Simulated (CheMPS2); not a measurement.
# CS (carbon monosulfide), step by step, part 2 of 4

CheMPS2 1.8.12. The steps go on from the part before.

### Step 3. A single-point energy at DMRG/cc-pVDZ (ground state) (run 3)

prepare.py

```python
from pyscf import ao2mo, gto, mcscf, mp, scf
from pyscf.tools import fcidump

geom = [
    ("C", (0.000000, 0.000000, 0.000000)),
    ("S", (0.000000, 0.000000, 1.534941)),
]
mol = gto.M(
    atom=geom,
    basis="cc-pvdz",
    charge=0,
    spin=0,
    verbose=3,
    max_memory=2000,
)
print("nao = %d" % (mol.nao))
mf = scf.RHF(mol)
mf.conv_tol = 1e-10
mf.max_cycle = 200
mf.kernel()
if not mf.converged:
    mf = mf.newton().run(mf.mo_coeff, mf.mo_occ)
print("SCF energy = %.10f" % (mf.e_tot))
occ_no, mo = mcscf.addons.make_natural_orbitals(mp.MP2(mf, frozen=6).run())
mf.mo_coeff = mo
cas = mcscf.CASCI(mf, 26, 10)
h1, ecore = cas.get_h1eff()
fcidump.from_integrals("FCIDUMP", h1, cas.get_h2eff(), 26, 10, nuc=ecore, ms=0)
```

chemps2.input

```
FCIDUMP = FCIDUMP
GROUP = 0
MULTIPLICITY = 1
NELECTRONS = 10
IRREP = 0
EXCITATION = 0
SWEEP_STATES = 10, 20, 20
SWEEP_ENERGY_CONV = 1e-04, 1e-04, 1e-06
SWEEP_MAX_SWEEPS = 3, 4, 6
SWEEP_NOISE_PREFAC = 0.05, 0.005, 0.0
SWEEP_DVDSON_RTOL = 3e-04, 3e-04, 3e-05
NOCC = 0
NACT = 26
NVIR = 0
MOLCAS_FIEDLER = TRUE
PRINT_CORR = TRUE
TMP_FOLDER = .
```

Command:

```
$ python prepare.py && chemps2 --file=chemps2.input
```

Log:

```text
$ python prepare.py
nao = 32
converged SCF energy = -435.329683988343
SCF energy = -435.3296839883
E(RMP2) = -435.572960855016  E_corr = -0.243276866673803
E(SCS-RMP2) = -435.566656270598  E_corr = -0.236972282255148

$ chemps2 --file=chemps2.input

Running chemps2 version 1.8.12 () with the following options:

   FCIDUMP            = FCIDUMP
   GROUP              = c1
   MULTIPLICITY       = 1
   NELECTRONS         = 10
   IRREP              = A
   EXCITATION         = 0
   SWEEP_STATES       = [ 10 ; 20 ; 20 ]
   SWEEP_ENERGY_CONV  = [ 0.0001 ; 0.0001 ; 1e-06 ]
   SWEEP_MAX_SWEEPS   = [ 3 ; 4 ; 6 ]
   SWEEP_NOISE_PREFAC = [ 0.05 ; 0.005 ; 0 ]
   SWEEP_DVDSON_RTOL  = [ 0.0003 ; 0.0003 ; 3e-05 ]
   NOCC               = [ 0 ]
   NACT               = [ 26 ]
   NVIR               = [ 0 ]
   MOLCAS_2RDM        =
   MOLCAS_3RDM        =
   MOLCAS_F4RDM       =
   MOLCAS_FOCK        =
   MOLCAS_FIEDLER     = TRUE
   MOLCAS_MPS         = FALSE
   MOLCAS_STATE_AVG   = FALSE
   PRINT_CORR         = TRUE
   TMP_FOLDER         = .

CheMPS2::Hamiltonian : Reading FCIDUMP file FCIDUMP
CheMPS2::Hamiltonian : Finished reading FCIDUMP file FCIDUMP
   EdmistonRuedenberg::FiedlerGlobal : Cost function at start = 1438.9500055948
   EdmistonRuedenberg::FiedlerGlobal : Cost function at end   = 940.363125378941
   EdmistonRuedenberg::FiedlerGlobal : Reordering = [ 9, 8, 21, 20, 11, 12, 18, 19, 3, 4, 5, 6, 0, 2, 7, 1, 15, 16, 13, 17, 10, 23, 24, 14, 22, 25 ].

   CheMPS2: a spin-adapted implementation of DMRG for ab initio quantum chemistry

   Stats: nIt(DAVIDSON) = 14
Energy at sites (24, 25) is -424.883250242275
   Stats: nIt(DAVIDSON) = 7
Energy at sites (23, 24) is -425.846963674285
   Stats: nIt(DAVIDSON) = 8
Energy at sites (22, 23) is -426.45805757271
   Stats: nIt(DAVIDSON) = 10
Energy at sites (21, 22) is -428.284192164704
   Stats: nIt(DAVIDSON) = 7
Energy at sites (20, 21) is -429.373286485459
   Stats: nIt(DAVIDSON) = 6
Energy at sites (19, 20) is -429.549615102338
   Stats: nIt(DAVIDSON) = 9
Energy at sites (18, 19) is -429.85517849726
   Stats: nIt(DAVIDSON) = 8
Energy at sites (17, 18) is -430.099751769132
   Stats: nIt(DAVIDSON) = 9
Energy at sites (16, 17) is -430.226556420176
   Stats: nIt(DAVIDSON) = 17
Energy at sites (15, 16) is -431.35924057773
   Stats: nIt(DAVIDSON) = 10
Energy at sites (14, 15) is -431.394053992164
   Stats: nIt(DAVIDSON) = 16
Energy at sites (13, 14) is -433.201093334848
   Stats: nIt(DAVIDSON) = 6
Energy at sites (12, 13) is -433.43801212957
   Stats: nIt(DAVIDSON) = 9
Energy at sites (11, 12) is -433.764788521797
   Stats: nIt(DAVIDSON) = 11
Energy at sites (10, 11) is -434.118387953723
   Stats: nIt(DAVIDSON) = 15
Energy at sites (9, 10) is -434.553883960889
   Stats: nIt(DAVIDSON) = 6
Energy at sites (8, 9) is -434.742682743505
   Stats: nIt(DAVIDSON) = 3
Energy at sites (7, 8) is -434.743193573575
   Stats: nIt(DAVIDSON) = 3
Energy at sites (6, 7) is -434.743848874055
   Stats: nIt(DAVIDSON) = 3
Energy at sites (5, 6) is -434.74477623252
   Stats: nIt(DAVIDSON) = 3
Energy at sites (4, 5) is -434.746546630846
   Stats: nIt(DAVIDSON) = 3
Energy at sites (3, 4) is -434.749526805977
   Stats: nIt(DAVIDSON) = 3
Energy at sites (2, 3) is -434.751923233161
   Stats: nIt(DAVIDSON) = 2
Energy at sites (1, 2) is -434.751902896813
******************************************************************
***  Information on left sweep 0 of instruction 0:
***     Elapsed wall time        = 14.150954 seconds
***     Minimum energy           = -434.751923233161
***     Maximum discarded weight = 0
******************************************************************
   Stats: nIt(DAVIDSON) = 1
Energy at sites (0, 1) is -434.751902896813
   Stats: nIt(DAVIDSON) = 1
Energy at sites (1, 2) is -434.751902896813
   Stats: nIt(DAVIDSON) = 3
Energy at sites (2, 3) is -434.751923254298
   Stats: nIt(DAVIDSON) = 2
Energy at sites (3, 4) is -434.751924234028
   Stats: nIt(DAVIDSON) = 3
Energy at sites (4, 5) is -434.751963749004
   Stats: nIt(DAVIDSON) = 3
Energy at sites (5, 6) is -434.75209409162
   Stats: nIt(DAVIDSON) = 3
Energy at sites (6, 7) is -434.752281912876
   Stats: nIt(DAVIDSON) = 3
Energy at sites (7, 8) is -434.752691474917
   Stats: nIt(DAVIDSON) = 6
Energy at sites (8, 9) is -434.757627817422
   Stats: nIt(DAVIDSON) = 9
Energy at sites (9, 10) is -434.771212410349
   Stats: nIt(DAVIDSON) = 6
Energy at sites (10, 11) is -434.788492812201
   Stats: nIt(DAVIDSON) = 6
[... 28 lines left out ...]
***     Minimum energy           = -435.007076054933
***     Maximum discarded weight = 0.00044261047385623
[... 6 lines left out ...]
***     Minimum energy           = -435.343190759075
***     Maximum discarded weight = 0.00117992306560443
[... 5 lines left out ...]
***     Minimum energy           = -435.477660678288
***     Maximum discarded weight = 0.000692466736846981
[... 6 lines left out ...]
***     Minimum energy           = -435.484428754785
***     Maximum discarded weight = 0.00112576902527511
[... 5 lines left out ...]
***     Minimum energy           = -435.487822786978
***     Maximum discarded weight = 0.00116380636860173
[... 7 lines left out ...]
***     Maximum discarded weight during the last sweep     = 0.00116380636860173
[... 5 lines left out ...]
***     Minimum energy           = -435.499253001579
***     Maximum discarded weight = 8.55492697966208e-05
[... 5 lines left out ...]
***     Minimum energy           = -435.518372331667
***     Maximum discarded weight = 0.000241158696549218
[... 6 lines left out ...]
***     Minimum energy           = -435.526146376339
***     Maximum discarded weight = 0.000364381968320877
[... 5 lines left out ...]
***     Minimum energy           = -435.527974496469
***     Maximum discarded weight = 0.000414277603122946
[... 6 lines left out ...]
***     Minimum energy           = -435.52808115289
***     Maximum discarded weight = 0.000412556441504499
[... 5 lines left out ...]
***     Minimum energy           = -435.528191996241
***     Maximum discarded weight = 0.000410711195034704
[... 6 lines left out ...]
***     Minimum energy           = -435.52819873703
***     Maximum discarded weight = 0.000410568797702847
[... 5 lines left out ...]
***     Minimum energy           = -435.528215094432
***     Maximum discarded weight = 0.000409610847218746
[... 7 lines left out ...]
***     Maximum discarded weight during the last sweep     = 0.000409610847218746
[... 5 lines left out ...]
***     Minimum energy           = -435.528211122424
***     Maximum discarded weight = 0.000408070354698408
[... 5 lines left out ...]
***     Minimum energy           = -435.528214080379
***     Maximum discarded weight = 0.000407694264090906
[... 6 lines left out ...]
***     Minimum energy           = -435.528218225999
***     Maximum discarded weight = 0.000406777037888709
[... 5 lines left out ...]
***     Minimum energy           = -435.528218969363
***     Maximum discarded weight = 0.000406654084069157
[... 6 lines left out ...]
***     Minimum energy           = -435.528220617697
***     Maximum discarded weight = 0.000406680780978081
[... 5 lines left out ...]
***     Minimum energy           = -435.528220812332
***     Maximum discarded weight = 0.000406623333316015
[... 6 lines left out ...]
***     Minimum energy           = -435.528221269198
***     Maximum discarded weight = 0.000406706826394991
[... 5 lines left out ...]
***     Minimum energy           = -435.52822132294
***     Maximum discarded weight = 0.000406680293592335
[... 7 lines left out ...]
***     Maximum discarded weight during the last sweep     = 0.000406680293592335
[... 37 lines left out ...]
   Columns 17 to 24

   -0.000005    0.000258    0.000122    0.000122    0.000000    0.000000    0.000011    0.000005
   -0.000008   -0.000179    0.000055    0.000054    0.000000    0.000000   -0.000040    0.000003
    0.000009   -0.000760   -0.000152   -0.000149    0.000000    0.000000   -0.000166   -0.000012
[... 22 lines of this table left out ...]
   -0.000000   -0.000008    0.000000    0.000000   -0.000000   -0.000000   -0.000014   -0.000000

   Columns 25 to 26

    0.000005   -0.000003
    0.000003   -0.000003
   -0.000012   -0.000016
[... 22 lines of this table left out ...]
   -0.000000    0.000134

--------------------------------------------------------
Spin-flip correlation function = < S_i^+ S_j^- > + < S_i^- S_j^+ >
Hamiltonian index order is used!

   Columns 1 to 8

    0.009198   -0.001690   -0.002297   -0.001605   -0.001625   -0.000339   -0.000325   -0.000828
   -0.001690    0.016057   -0.004196   -0.000685   -0.000694   -0.001573   -0.001575   -0.001928
   -0.002297   -0.004196    0.028715   -0.000278   -0.000282    0.000693    0.000703   -0.016508
[... 22 lines of this table left out ...]
   -0.000003   -0.000003   -0.000016   -0.000004   -0.000004    0.000001    0.000001   -0.000015

   Columns 9 to 16

   -0.000001   -0.000001   -0.000148    0.000119    0.000117   -0.000334   -0.000751   -0.000005
   -0.000001   -0.000001   -0.003397    0.000282    0.000281   -0.000249   -0.000508   -0.000008
   -0.000001   -0.000001   -0.000026   -0.001346   -0.001334   -0.002573   -0.000020    0.000009
[... 22 lines of this table left out ...]
   -0.000000   -0.000000   -0.000031   -0.000000   -0.000000   -0.000006   -0.000032   -0.000000

   Columns 17 to 24

   -0.000005    0.000258    0.000122    0.000122    0.000000    0.000000    0.000011    0.000005
   -0.000008   -0.000179    0.000055    0.000054    0.000000    0.000000   -0.000040    0.000003
    0.000009   -0.000760   -0.000152   -0.000149    0.000000    0.000000   -0.000166   -0.000012
[... 22 lines of this table left out ...]
   -0.000000   -0.000008    0.000000    0.000000   -0.000000   -0.000000   -0.000014   -0.000000

   Columns 25 to 26

    0.000005   -0.000003
    0.000003   -0.000003
   -0.000012   -0.000016
[... 22 lines of this table left out ...]
   -0.000000    0.000134

--------------------------------------------------------
Density correlation function = < n_i n_j > - < n_i > * < n_j >
Hamiltonian index order is used!

   Columns 1 to 8

    0.016655    0.001823    0.002165    0.001986    0.001941   -0.003365   -0.003408   -0.005786
    0.001823    0.063836    0.006063    0.002137    0.002078   -0.019842   -0.019999   -0.005124
    0.002165    0.006063    0.056779    0.009462    0.009549   -0.012457   -0.012675   -0.033759
[... 22 lines of this table left out ...]
   -0.000032   -0.000102   -0.000114   -0.000025   -0.000025    0.000009    0.000009    0.000013

   Columns 9 to 16

   -0.000421   -0.000421   -0.001154   -0.001396   -0.001380   -0.001543   -0.002099   -0.000249
   -0.000123   -0.000123   -0.010026   -0.004724   -0.004710   -0.004391   -0.001711   -0.000298
   -0.000106   -0.000106   -0.004002   -0.004065   -0.004059   -0.005506   -0.002541   -0.000123
[... 22 lines of this table left out ...]
   -0.000000   -0.000000    0.000030   -0.000000   -0.000000    0.000006    0.000031   -0.000000

   Columns 17 to 24

   -0.000253   -0.001314   -0.000590   -0.000589   -0.000075   -0.000075   -0.000280   -0.000072
   -0.000296   -0.000916   -0.000903   -0.000891   -0.000168   -0.000168   -0.001025   -0.000199
   -0.000122   -0.002222   -0.000616   -0.000610   -0.000084   -0.000084   -0.000622   -0.000073
[... 22 lines of this table left out ...]
   -0.000000    0.000009    0.000000    0.000000   -0.000000   -0.000000    0.000014   -0.000000

   Columns 25 to 26

   -0.000072   -0.000032
   -0.000199   -0.000102
   -0.000073   -0.000114
[... 22 lines of this table left out ...]
   -0.000000    0.000176

--------------------------------------------------------
Singlet diradical correlation function = < d_i,up d_j,down > + < d_i,down d_j,up > - < d_i,up > * < d_j,down > - < d_i,down > * < d_j,up >
Hamiltonian index order is used!

   Columns 1 to 8

   -0.000042    0.001882    0.002329    0.001823    0.001840    0.000870    0.000868    0.002446
    0.001882   -0.000129    0.005423    0.001692    0.001708    0.002656    0.002669    0.002817
    0.002329    0.005423   -0.000412    0.004367    0.004402    0.003953    0.003986    0.017434
[... 22 lines of this table left out ...]
    0.000013    0.000027    0.000034    0.000006    0.000006    0.000004    0.000004    0.000015

   Columns 9 to 16

    0.000012    0.000012    0.000348    0.000328    0.000322    0.000606    0.000981    0.000024
    0.000009    0.000009    0.003890    0.001073    0.001065    0.001579    0.000626    0.000037
   -0.000007   -0.000007    0.001116    0.002103    0.002090    0.002839    0.000453    0.000018
[... 22 lines of this table left out ...]
   -0.000000   -0.000000    0.000031   -0.000000   -0.000000    0.000006    0.000032   -0.000000

   Columns 17 to 24

    0.000024    0.000461    0.000194    0.000193    0.000017    0.000017    0.000096    0.000019
    0.000037    0.000381    0.000184    0.000182    0.000020    0.000020    0.000237    0.000031
    0.000018    0.001147    0.000275    0.000272    0.000011    0.000011    0.000251    0.000028
[... 22 lines of this table left out ...]
   -0.000000    0.000008    0.000000    0.000000    0.000000    0.000000    0.000014   -0.000000

   Columns 25 to 26

    0.000019    0.000013
    0.000031    0.000027
    0.000028    0.000034
[... 22 lines of this table left out ...]
   -0.000000   -0.000000

--------------------------------------------------------
Two-orbital mutual information = 0.5 * ( s1(i) + s1(j) - s2(i,j) ) * ( 1 - delta(i,j) )
Hamiltonian index order is used!

   Columns 1 to 8

    0           0.004844    0.005005    0.003081    0.003129    0.002581    0.002671    0.007633
    0.004844    0           0.011010    0.003763    0.003786    0.019508    0.019718    0.007221
    0.005005    0.011010    0           0.008983    0.009101    0.011479    0.011606    0.062359
[... 22 lines of this table left out ...]
    0.000037    0.000132    0.000147    0.000011    0.000011    0.000019    0.000019    0.000035

   Columns 9 to 16

    0.000433    0.000433    0.001038    0.001673    0.001641    0.001768    0.003353    0.000360
    0.000030    0.000030    0.016501    0.004949    0.004910    0.005690    0.001976    0.000451
    0.000191    0.000191    0.003721    0.005053    0.005014    0.008021    0.002744    0.000117
[... 22 lines of this table left out ...]
    0.000005    0.000005    0.000139    0.000013    0.000012    0.000029    0.000119    0.000013

   Columns 17 to 24

    0.000366    0.002266    0.000891    0.000889    0.000058    0.000058    0.000336    0.000100
    0.000448    0.001030    0.000898    0.000886    0.000186    0.000186    0.001217    0.000303
    0.000115    0.003720    0.000657    0.000651    0.000083    0.000083    0.000699    0.000078
[... 22 lines of this table left out ...]
    0.000013    0.000033    0.000009    0.000009    0.000006    0.000006    0.000052    0.000011

   Columns 25 to 26

    0.000100    0.000037
    0.000302    0.000132
    0.000077    0.000147
[... 20 lines of this table left out ...]
    0.000029    0.000011
    0           0.000011
    0.000011    0

--------------------------------------------------------
```

Wall time 41 s (1 thread of Arm Neoverse V2, shared host); peak memory 0.12 GiB.

Runs 4 to 7 aren't shown in full; the table further down has their settings and results.

(Part 2 of 4 ends here.)
